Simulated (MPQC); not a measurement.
# One shape, several levels: S2O (Disulfur monoxide)

We compute a comparison of 6 runs (HF/def2-SVP, BLYP/STO-3G, B3LYP/6-31G*, PBE0/def2-SVP, PBE/6-31+G*, MP2/6-311+G**) of S2O (Disulfur monoxide). 

The results are computed with MPQC 2.3.1.

**What is known from experiment.**

The species is the bent gas-phase molecule with the atom order S–S–O; all the values are compiled ones from reference works. Its geometry comes from infrared and microwave spectroscopy and is given under several definitions of structure, which treat zero-point vibration differently and so need not coincide. The S–O distance is 1.45621 ± 0.00013 Å as the equilibrium value r_e, 1.4554 ± 0.0003 Å in the mass-dependent structure r_m^ρ, 1.4586 ± 0.0019 Å in the substitution structure r_s and 1.457 ± 0.015 Å in the effective structure r_0 [4]. These span about 0.003 Å, and the gap of 0.0008 Å between r_e and r_m^ρ exceeds their combined uncertainties. For comparison with a computed energy minimum, r_e is the appropriate S–O distance, since the other three are not defined at the minimum. The S–S distance is 1.8840 ± 0.0002 Å (r_m^ρ), 1.8852 ± 0.0022 Å (r_s) and 1.887 ± 0.012 Å (r_0) [4], three values that agree within their uncertainties. Of these, r_m^ρ is designed to approximate the equilibrium distance most closely, but the S–O results show that it can depart from r_e by more than its quoted error. The S–S–O angle depends little on the definition: it is 117.876 ± 0.004° at equilibrium, 117.89 ± 0.01° for r_m^ρ, 117.91 ± 0.17° for r_s and 118.01 ± 0.43° for r_0 [4], while another compilation gives an r_0 angle of 118° [3].

The rotational constants from rotational spectroscopy, in the A-reduction, are A = 41915.44 MHz, B = 5059.1 MHz and C = 4507.16 MHz [6]. A second compilation lists A₀ = 1.398 cm⁻¹, B₀ = 0.169 cm⁻¹ and C₀ = 0.150 cm⁻¹ for the ground vibrational level [3], and the two sets agree after conversion of units, to the digits given. With B and C close together and A much larger, the molecule is a near-prolate asymmetric top. The total electric dipole moment is 1.47 D [5]. The first ionisation energy of the SSO isomer is 10.584 ± 0.005 eV [2]. The enthalpy of formation of the ideal gas from the elements at 0 K is −12.75 ± 0.25 kcal/mol [1]. This enthalpy includes the molecule's zero-point energy, roughly 3 kcal/mol, which has to be added to a static electronic energy, with the corresponding terms for the elements, before the two are compared.

Sources

[1] a printed reference work, on enthalpies of formation of small gas molecules
[2] a printed reference work, on ionisation energies of gas-phase atoms and small molecules
[3] a printed reference work, on rotational constants and geometry of small molecules
[4] a printed reference work, on Structures of small inorganic molecules from spectroscopy
[5] a printed reference work, on electric dipole moments of small molecules
[6] a printed reference work, on rotational and centrifugal distortion constants of asymmetric rotors

The runs below aren't set against these values.

### Step 1. The structure to begin with

The species is S2O (3 atoms), meant as a singlet with charge 0. As SMILES, `O=S=S`. The coordinates come from a GFN2-xTB relaxation.

Bond lengths: O1–S2 1.448 Å, S2–S3 1.909 Å. Angles: O1–S2–S3 114.6°.

### Step 2. Energy and forces at HF/def2-SVP (run 1)

Input file input.in:

```
% OS2
molecule<Molecule>: (
  symmetry = c1
  unit = bohr
  { atoms geometry } = {
    O  [ 0.81517116   2.25920538   0.91296449 ]
    S  [ 1.05724507  -0.39771176   0.30103337 ]
    S  [ -1.87239734  -1.86149362  -1.21399786 ]
  }
)
basis<GaussianBasisSet>: (
  name = "def2-SVP"
  molecule = $:molecule
  basisdir = "."
  puream = yes
)
mpqc: (
  checkpoint = no
  savestate = no
  restart = no
  do_energy = yes
  do_gradient = yes
  optimize = no
  mole<CLHF>: (
    molecule = $:molecule
    basis = $:basis
    total_charge = 0
    memory = 1000000000
    print_evals = yes
    print_npa = yes
    maxiter = 120
    value_accuracy = 1e-08
    guess_wavefunction<CLHF>: (
      molecule = $:molecule
      total_charge = 0
      memory = 1000000000
      value_accuracy = 1e-3
      basis<GaussianBasisSet>: (
        name = "STO-3G"
        molecule = $:molecule
      )
    )
  )
)
```

The basis set def2-SVP is read from a file made from the Basis Set Exchange's data (not shown).

Launch:

```sh
$ mpqc input.in > input.out
```

Standard output:

```text
MPQC: Massively Parallel Quantum Chemistry
[...]
  LUMO is    21   A =  -0.027196
  total scf energy = -869.5239614403
[...]
Value of the MolecularEnergy: -869.5239614403
  Gradient of the MolecularEnergy:
      1   -0.0074015648
      2    0.0183790785
      3    0.0020306353
      4    0.0311162485
      5   -0.0117240432
      6    0.0088549260
      7   -0.0237146837
      8   -0.0066550353
      9   -0.0108855613
  Function Parameters:
    value_accuracy    = 2.863347e-09 (1.000000e-08) (computed)
[...]
      symmetry = c1
[...]
```

It took 1.6 s on 1 thread of Arm Neoverse V2, shared host; peak memory 0.11 GiB.

### Step 3. Energy and forces at BLYP/STO-3G (run 2)

Input file run.in:

```
molecule<Molecule>: (
    symmetry = c1
    unit = bohr
    { atoms geometry } = {
        O  [ 0.81517116 2.25920538 0.91296449 ]
        S  [ 1.05724507 -0.39771176 0.30103337 ]
        S  [ -1.87239734 -1.86149362 -1.21399786 ]
    }
)
basis<GaussianBasisSet>: (
    name = "STO-3G"
    molecule = $:molecule
    basisdir = "."
    puream = yes
)
mpqc: (
    checkpoint = no
    savestate = no
    restart = no
    do_energy = yes
    do_gradient = yes
    optimize = no
    mole<CLKS>: (
        molecule = $:molecule
        basis = $:basis
        total_charge = 0
        memory = 1000000000
        print_evals = yes
        print_npa = yes
        maxiter = 120
        value_accuracy = 1e-08
        functional<StdDenFunctional>: ( name = "BLYP" )
        integrator<RadialAngularIntegrator>: ( grid = xfine )
        guess_wavefunction<CLHF>: (
            molecule = $:molecule
            total_charge = 0
            memory = 1000000000
            value_accuracy = 1e-3
            basis<GaussianBasisSet>: (
                name = "MINI (Huzinaga)"
                molecule = $:molecule
            )
        )
    )
)
```

The basis set STO-3G is read from a file made from the Basis Set Exchange's data (not shown).

Launch:

```sh
$ mpqc run.in > run.out
```

Standard output:

```text
MPQC: Massively Parallel Quantum Chemistry
[...]
  Integrated electron density error = -0.000703796251
  iter     1 energy = -861.4876341864 delta = 5.70631e-01
  Integrated electron density error = 0.000054447593
  iter     2 energy = -861.4578491901 delta = 6.07558e-02
[...]
  Integrated electron density error = 0.000000334354
  iter    13 energy = -861.5215802981 delta = 6.53440e-07
  Integrated electron density error = 0.000000334355
  iter    14 energy = -861.5215802949 delta = 9.43851e-08
  Integrated electron density error = 0.000000334355
  iter    15 energy = -861.5215802949 delta = 1.83515e-08
[...]
  LUMO is    21   A =  -0.004820
  total scf energy = -861.5215802949
[...]
  Integrated electron density error = 0.000000334335
  Total Gradient:
[...]
Value of the MolecularEnergy: -861.5215802949
  Gradient of the MolecularEnergy:
      1    0.0224874633
      2   -0.2398188859
      3   -0.0549908655
      4   -0.0942357423
      5    0.2045507602
      6    0.0180481551
      7    0.0717482790
      8    0.0352681257
      9    0.0369427103
  Closed Shell Kohn-Sham (CLKS) Parameters:
    Function Parameters:
[...]
        symmetry = c1
[...]
```

Run time: 2.3 s. Hardware: 1 thread of Arm Neoverse V2, shared host.

Runs 3 to 4 aren't shown in full; the table further down has their settings and results.

### Step 4. Energy and forces at PBE/6-31+G(d) (spherical functions) (run 5)

Input file mol.in:

```
molecule<Molecule>: (
  symmetry = c1
  unit = angstrom
  { atoms geometry } = {
    O  [ 0.431370       1.195520       0.483120 ]
    S  [ 0.559470      -0.210460       0.159300 ]
    S  [ -0.990830      -0.985060      -0.642420 ]
  }
)
basis<GaussianBasisSet>: (
  name = "6-31+G*"
  molecule = $:molecule
  basisdir = "."
  puream = yes
)
mpqc: (
  checkpoint = no
  savestate = no
  restart = no
  do_energy = yes
  do_gradient = yes
  optimize = no
  mole<CLKS>: (
    molecule = $:molecule
    basis = $:basis
    total_charge = 0
    memory = 1000000000
    print_evals = yes
    print_npa = yes
    maxiter = 120
    value_accuracy = 1e-08
    functional<StdDenFunctional>: ( name = "PBE" )
    integrator<RadialAngularIntegrator>: ( grid = xfine )
    guess_wavefunction<CLHF>: (
      molecule = $:molecule
      total_charge = 0
      memory = 1000000000
      value_accuracy = 1e-3
      basis<GaussianBasisSet>: (
        name = "STO-3G"
        molecule = $:molecule
      )
    )
  )
)
```

The basis set 6-31+G* is read from a file made from the Basis Set Exchange's data (not shown).

Launch:

```sh
$ mpqc mol.in > mol.out
```

Standard output:

```text
MPQC: Massively Parallel Quantum Chemistry
[...]
  Integrated electron density error = -0.000406892487
  iter     1 energy = -870.5461839583 delta = 1.98820e-01
  Integrated electron density error = -0.000127795189
  iter     2 energy = -870.8357182321 delta = 7.52236e-02
[...]
  Integrated electron density error = -0.000000005723
  iter    32 energy = -871.1260023417 delta = 3.60835e-07
  Integrated electron density error = -0.000000005724
  iter    33 energy = -871.1260023415 delta = 7.23964e-07
  Integrated electron density error = -0.000000005723
  iter    34 energy = -871.1260023417 delta = 6.23595e-07
[...]
  LUMO is    21   A =  -0.181544
  total scf energy = -871.1260023417
[...]
  Integrated electron density error = -0.000000010946
  Total Gradient:
[...]
Value of the MolecularEnergy: -871.1260023417
  Gradient of the MolecularEnergy:
      1   -0.0017634079
      2   -0.0650451449
      3   -0.0179288254
      4   -0.0087422423
      5    0.0528333572
      6    0.0106494444
      7    0.0105056502
      8    0.0122117877
      9    0.0072793810
  Closed Shell Kohn-Sham (CLKS) Parameters:
    Function Parameters:
[...]
        symmetry = c1
[...]
```

Run time: 46 s. Hardware: 1 thread of Arm Neoverse V2, shared host; peak memory 0.51 GiB.

### Step 5. Energy and gradient at MP2/6-311+G(d,p) (run 6)

Input file run.in:

```
% emacs should use -*- KeyVal -*- mode
molecule<Molecule>: (
   symmetry = c1
   unit = angstrom
   { atoms geometry } = {
      O  [ 0.431370       1.195520       0.483120 ]
      S  [ 0.559470      -0.210460       0.159300 ]
      S  [ -0.990830      -0.985060      -0.642420 ]
   }
)
basis<GaussianBasisSet>: (
   name = "6-311+G**"
   molecule = $:molecule
   basisdir = "."
   puream = yes
)
mpqc: (
   checkpoint = no
   savestate = no
   restart = no
   do_energy = yes
   do_gradient = yes
   optimize = no
   mole<MBPT2>: (
      molecule = $:molecule
      basis = $:basis
      memory = 1000000000
      method = mp
      nfzc = 11
      reference<CLHF>: (
         molecule = $:molecule
         basis = $:basis
         total_charge = 0
         memory = 1000000000
         print_evals = yes
         maxiter = 120
         value_accuracy = 1e-08
         guess_wavefunction<CLHF>: (
            molecule = $:molecule
            total_charge = 0
            memory = 1000000000
            value_accuracy = 1e-3
            basis<GaussianBasisSet>: (
               name = "MINI (Huzinaga)"
               molecule = $:molecule
            )
         )
      )
   )
)
```

The basis set 6-311+G** is read from a file made from the Basis Set Exchange's data (not shown).

Launch:

```sh
$ mpqc -o run.out run.in
```

Standard output:

```text
MPQC: Massively Parallel Quantum Chemistry
[...]
  LUMO is    21   A =  -0.043221
  total scf energy = -869.8726111043
[...]
  MP2 correlation energy [au]:         -0.485782049015
  MP2 energy [au]:                   -870.358393153295
[...]
Value of the MolecularEnergy: -870.3583931533
  Gradient of the MolecularEnergy:
      1   -0.0027375956
      2   -0.0510246068
      3   -0.0145923138
      4    0.0006297295
      5    0.0432725258
      6    0.0117246798
      7    0.0021078660
      8    0.0077520810
      9    0.0028676340
[...]
        symmetry = c1
[...]
```

Run time: 32 s. Hardware: 1 thread of Arm Neoverse V2, shared host; peak memory 0.5 GiB.

### Step 6. Overview of the runs

```tsv
run	level	starting guess	integration grid	energy (Eh)	HOMO energy (eV)	LUMO energy (eV)	HOMO–LUMO gap (eV)	wall time
1	HF/def2-SVP	STO-3G	–	-869.523961	-10.91	-0.74	10.17	1.6 s
2	BLYP/STO-3G	MINI (Huzinaga)	xfine	-861.521580	-1.47	-0.13	1.34	2.3 s
3	B3LYP/6-31G* (spherical functions)	STO-3G	xfine	-871.545845	-7.70	-4.13	3.57	11 s
4	PBE0/def2-SVP	STO-3G	xfine	-870.891149	-7.95	-3.95	4.01	11 s
5	PBE/6-31+G* (spherical functions)	STO-3G	xfine	-871.126002	-6.93	-4.94	1.99	46 s
6	MP2/6-311+G**	MINI (Huzinaga)	–	-870.358393	-11.08	-1.18	9.90	32 s
```

### Step 7. Outcome

```
                                           quantity          value
                                run 6: total energy  -870.35839 Eh
         run 6: HOMO energy (Hartree–Fock orbitals)      -11.08 eV
         run 6: LUMO energy (Hartree–Fock orbitals)       -1.18 eV
       run 6: HOMO–LUMO gap (Hartree–Fock orbitals)        9.90 eV
run 6: correlation energy (11 core orbitals frozen)     -485.8 mEh
                    run 6: largest force on an atom     2.733 eV/Å
```

What this shows: Over runs 1, 2, 3, 4, 5 the HOMO–LUMO gap runs from 1.34 eV (BLYP/STO-3G) to 10.17 eV (HF/def2-SVP). The two ends differ in method and basis. Totals of different functionals can't be ranked against each other. In run 2 the basis is minimal, so the values are rough. All runs together took 1.7 min, the longest 46 s.
